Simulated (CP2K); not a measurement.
**SiF4 (silicon tetrafluoride) at AM1**

Aim: the vertical ionisation energy of SiF4 (silicon tetrafluoride) at AM1, from 2 runs. 

The calculation is run with CP2K 2026.2.

5 further runs of the same task are left out: 4 that didn't finish, 1 set aside as unsound or not needed.

**Experimental background.**

The values below come from reference works and describe gaseous, tetrahedral SiF₄. The standard enthalpy of formation from the elements is −1615.0 ± 0.8 kJ/mol [1], and a second compilation gives −1614.95 ± 0.85 kJ/mol at 298.15 K [3], which is the same figure before rounding. An older value of −370 kcal/mol at 298.15 K [2] is less negative by some 16 kcal/mol, far outside those uncertainties, and is best set aside. For the Si–F bond length, 155.5 pm [7] stands beside an average of 1.561 ± 0.003 Å [8]. The usual value is close to 1.55 Å, which favours the shorter length and makes the longer one doubtful at the level of its stated uncertainty. The symmetric stretch ν₁ (A₁) is put at 800.8 cm⁻¹ [5] and 800 cm⁻¹ [6], and the antisymmetric stretch ν₃ (F₂) at 1029.6 [5], 1031 [4] and 1031.8 cm⁻¹ [6]. Of the bends, ν₂ (E) is given as 264.2 [5] and 268 cm⁻¹ [6], and ν₄ (F₂) as 388.7 [5], 389.4 [6] and 391 cm⁻¹ [4]. The widest disagreement among these frequencies is thus the 4 cm⁻¹ in ν₂, a mode that is forbidden in the infrared.

Photoelectron spectroscopy of the gas gives a Si 2p binding energy of 111.5 eV [9]. In soft X-ray absorption, Rydberg series converge to limits at 110.8 and 111.4 eV [11]; their separation of 0.6 eV matches the familiar spin–orbit splitting of Si 2p, so that they probably mark the 2p₃/₂ and 2p₁/₂ thresholds. Whether the photoelectron value is read as the 2p₃/₂ line or as the statistically weighted mean of the doublet, it lies about half an electronvolt or more above the corresponding energy from the series limits. It is the better guide to the absolute energy, because a series limit depends on the assignment and extrapolation of the series, whereas the splitting is less affected. The average dipole polarizability of the ground state is 5.45 × 10⁻²⁴ cm³ [10]. This is well above the purely electronic polarizability, roughly 3.3 × 10⁻²⁴ cm³, and the excess probably reflects the vibrational contribution of the strongly polar F₂ modes. A calculation with fixed nuclei omits that contribution and would fall far below the tabulated value.

Sources

[1] a printed reference work, on standard thermodynamic data of inorganic substances
[2] a printed reference work, on heats and free energies of formation of inorganic compounds
[3] a printed reference work, on standard thermochemical values of elements and compounds
[4] a printed reference work, on vibrational frequencies and rotational constants of small molecules
[5] a printed reference work, on vibrational frequencies of tetrahedral halogeno compounds
[6] a printed reference work, on vibrational frequencies of small polyatomic molecules
[7] a printed reference work, on bonding and geometry of period 3 fluorides
[8] a printed reference work, on bond lengths and angles of inorganic molecules
[9] a printed reference work, on core-level binding energies from photoelectron spectroscopy
[10] a printed reference work, on average electric dipole polarizabilities of molecules
[11] a printed reference work, on synchrotron absorption and photoionization spectroscopy of molecules

The runs below aren't set against these values.

### Step 1. The molecule

SiF4 has 5 atoms, charge 0, and is taken as a singlet. As SMILES, `F[Si](F)(F)F`. Geometry: relaxed at PBE0-D4/def2-TZVP.

Bond lengths: F1–Si2 1.562 Å, Si2–F3 1.562 Å, Si2–F4 1.562 Å, Si2–F5 1.562 Å. Angles: F1–Si2–F3 109.5°, F1–Si2–F4 109.5°, F1–Si2–F5 109.5°, F3–Si2–F4 109.5°, F3–Si2–F5 109.5°, F4–Si2–F5 109.5°.

### Step 2. A single-point energy at AM1

Contents of gas.inp:

```
&FORCE_EVAL
    METHOD QS
    &DFT
        ! Quickstep
        &QS
            METHOD AM1
            EPS_DEFAULT 1.0E-10
            &SE
                &COULOMB
                    CUTOFF [angstrom] 50
                    RC_RANGE [angstrom] 0
                &END COULOMB
                &EXCHANGE
                    CUTOFF [angstrom] 50
                    RC_RANGE [angstrom] 0
                &END EXCHANGE
            &END SE
        &END QS
        &POISSON
            PERIODIC NONE
            POISSON_SOLVER ANALYTIC
        &END POISSON
        ! SCF settings
        &SCF
            SCF_GUESS ATOMIC
            EPS_SCF 1.0E-06
            MAX_SCF 150
            ADDED_MOS 2
            &DIAGONALIZATION
                ALGORITHM STANDARD
            &END DIAGONALIZATION
            &MIXING
                METHOD DIRECT_P_MIXING
                ALPHA 0.4
            &END MIXING
        &END SCF
        ! extra output
        &PRINT
            &MOMENTS
                PERIODIC F
                REFERENCE COM
                MAX_MOMENT 1
            &END MOMENTS
            &MO ON
                ENERGIES T
                OCCUPATION_NUMBERS T
                NDIGITS 6
                &EACH
                    QS_SCF 0
                &END EACH
                ADD_LAST NUMERIC
            &END MO
            &HIRSHFELD OFF
            &END HIRSHFELD
        &END PRINT
    &END DFT
    ! structure
    &SUBSYS
        ! box in angstrom
        &CELL
            ABC 18.4 18.1 18.5
            PERIODIC NONE
        &END CELL
        &COORD
            F      0.143200    -0.791930     1.338460
            Si     0.000000     0.000000     0.000000
            F     -1.047100     1.144420     0.181750
            F     -0.477230    -0.967810    -1.129040
            F      1.381130     0.615320    -0.391170
        &END COORD
        &TOPOLOGY
            &CENTER_COORDINATES
            &END CENTER_COORDINATES
        &END TOPOLOGY
    &END SUBSYS
&END FORCE_EVAL
&GLOBAL
    PROJECT gas
    RUN_TYPE ENERGY
    PRINT_LEVEL MEDIUM
&END GLOBAL
```

Started as:

```console
OMP_NUM_THREADS=1 cp2k.psmp gas.inp > gas.out
```

Standard output:

```text
CP2K| version string:                                       CP2K version 2026.2
[...]
 GLOBAL| Method name                                                        CP2K
[...]
 GLOBAL| Run type                                                         ENERGY
[...]
                             - Atoms:                                          5
[...]
                             - Spherical basis functions:                     20
[...]
 Number of electrons:                                                         32
[...]
     1 P_Mix/Diag. 0.40E+00    0.0     0.67350388       -70.4806618352 -7.05E+01
[...]
    12 DIIS/Diag.  0.14E-06    0.0     0.00000034       -74.6918020083 -3.98E-10
  *** SCF run converged in    12 steps ***
  Core-core repulsion energy [eV]:                           2433.41823909171353
  Core Hamiltonian energy [eV]:                             -3512.59947856304234
  Two-electron integral energy [eV]:                        -1906.57211182694004
  Electronic energy [eV]:                                   -4465.88553447651248
  Total energy [eV]:                                        -2032.46729538479872
  Atomic reference energy [eV]:                              2016.14090034283458
  Heat of formation [kcal/mol]:                              -376.49564361737288
[...]
 SE_DIPOLE| Moment [Debye]          0.00000225       0.00000598      -0.00000143
 SE_DIPOLE| Derivative [a.u.]       0.00000000       0.00000000       0.00000000
 ENERGY| Total FORCE_EVAL ( QS ) energy [hartree]            -74.691802008264901
[...]
```

Run time: 0.26 s. Hardware: 1 thread of Arm Neoverse V1, shared host.

### Step 3. The doublet cation

Contents of mol.inp:

```
&GLOBAL
    PROJECT_NAME mol
    RUN_TYPE ENERGY
    PRINT_LEVEL MEDIUM
&END

&FORCE_EVAL
    METHOD Quickstep
    &DFT
        CHARGE 1
        MULTIPLICITY 2
        UNRESTRICTED_KOHN_SHAM T
        ! Quickstep
        &QS
            METHOD AM1
            EPS_DEFAULT 1.0E-10
            &SE
                &COULOMB
                    CUTOFF [angstrom] 50
                    RC_RANGE [angstrom] 0
                &END
                &EXCHANGE
                    CUTOFF [angstrom] 50
                    RC_RANGE [angstrom] 0
                &END
            &END
        &END
        &POISSON
            PERIODIC NONE
            POISSON_SOLVER ANALYTIC
        &END
        &SCF
            SCF_GUESS ATOMIC
            EPS_SCF 1.0E-06
            MAX_SCF 40
            &OT ON
                MINIMIZER CG
                PRECONDITIONER FULL_SINGLE_INVERSE
            &END
            &OUTER_SCF
                EPS_SCF 1.0E-06
                MAX_SCF 10
            &END
        &END
        &PRINT
            &MOMENTS
                PERIODIC F
                REFERENCE COM
                MAX_MOMENT 1
            &END
            &MO_CUBES
                NLUMO 3
                NHOMO -1
                WRITE_CUBE F
            &END
            &HIRSHFELD OFF
            &END
        &END
    &END
    &SUBSYS
        ! vacuum box
        &CELL
            ABC [angstrom] 18.4 18.1 18.5
            PERIODIC NONE
        &END
        &COORD
            F      0.143200    -0.791930     1.338460
            Si     0.000000     0.000000     0.000000
            F     -1.047100     1.144420     0.181750
            F     -0.477230    -0.967810    -1.129040
            F      1.381130     0.615320    -0.391170
        &END
        &TOPOLOGY
            &CENTER_COORDINATES
            &END
        &END
    &END
&END
```

Started as:

```console
OMP_NUM_THREADS=1 cp2k.psmp mol.inp > mol.out
```

Standard output:

```text
CP2K| version string:                                       CP2K version 2026.2
[...]
 GLOBAL| Method name                                                        CP2K
[...]
 GLOBAL| Run type                                                         ENERGY
[...]
                             - Atoms:                                          5
[...]
                             - Spherical basis functions:                     20
[...]
 Number of electrons:                                                         16
[...]
     1 OT CG       0.80E-01    0.0     0.20792143       -70.0050553312 -7.00E+01
[...]
     6 OT CG       0.56E+00    0.0     0.00000075       -74.1708012919 -3.70E-10
  *** SCF run converged in     6 steps ***
  Core-core repulsion energy [eV]:                           2433.41823909171353
  Core Hamiltonian energy [eV]:                             -3406.51231205974136
  Two-electron integral energy [eV]:                        -2090.39214386884260
  Electronic energy [eV]:                                   -4451.70838399416334
  Total energy [eV]:                                        -2018.29014490244913
  Atomic reference energy [eV]:                              2016.14090034283458
  Heat of formation [kcal/mol]:                               -49.56276089629003
[...]
 SE_DIPOLE| Moment [Debye]         -4.22095192      -1.80981018       1.32336489
 SE_DIPOLE| Derivative [a.u.]       0.00000000       0.00000000       0.00000000
 *** WARNING in qs_scf_post_se.F:140 :: Printing of MO cube files not ***
 *** implemented for Semi-Empirical method.                           ***
 ENERGY| Total FORCE_EVAL ( QS ) energy [hartree]            -74.170801291907225
[...]
```

Run time: 1.8 s. Hardware: 1 thread of Arm Neoverse V1, shared host.

### Step 4. Results

At AM1:

| quantity | value |
| --- | --- |
| singlet SiF4: total energy | -74.69180 Eh |
| singlet SiF4: dipole moment | 0.00 D |
| singlet SiF4: HOMO energy | -14.82 eV |
| singlet SiF4: LUMO energy | 2.06 eV |
| singlet SiF4: HOMO–LUMO gap | 16.88 eV |
| singlet SiF4: heat of formation | -376.5 kcal/mol |
| doublet cation: total energy | -74.17080 Eh |
| doublet cation: heat of formation | -49.6 kcal/mol |
| vertical ionisation energy (to the doublet cation) | 14.177 eV |

What this shows: The vertical ionisation energy comes to 14.18 eV (1368 kJ/mol).
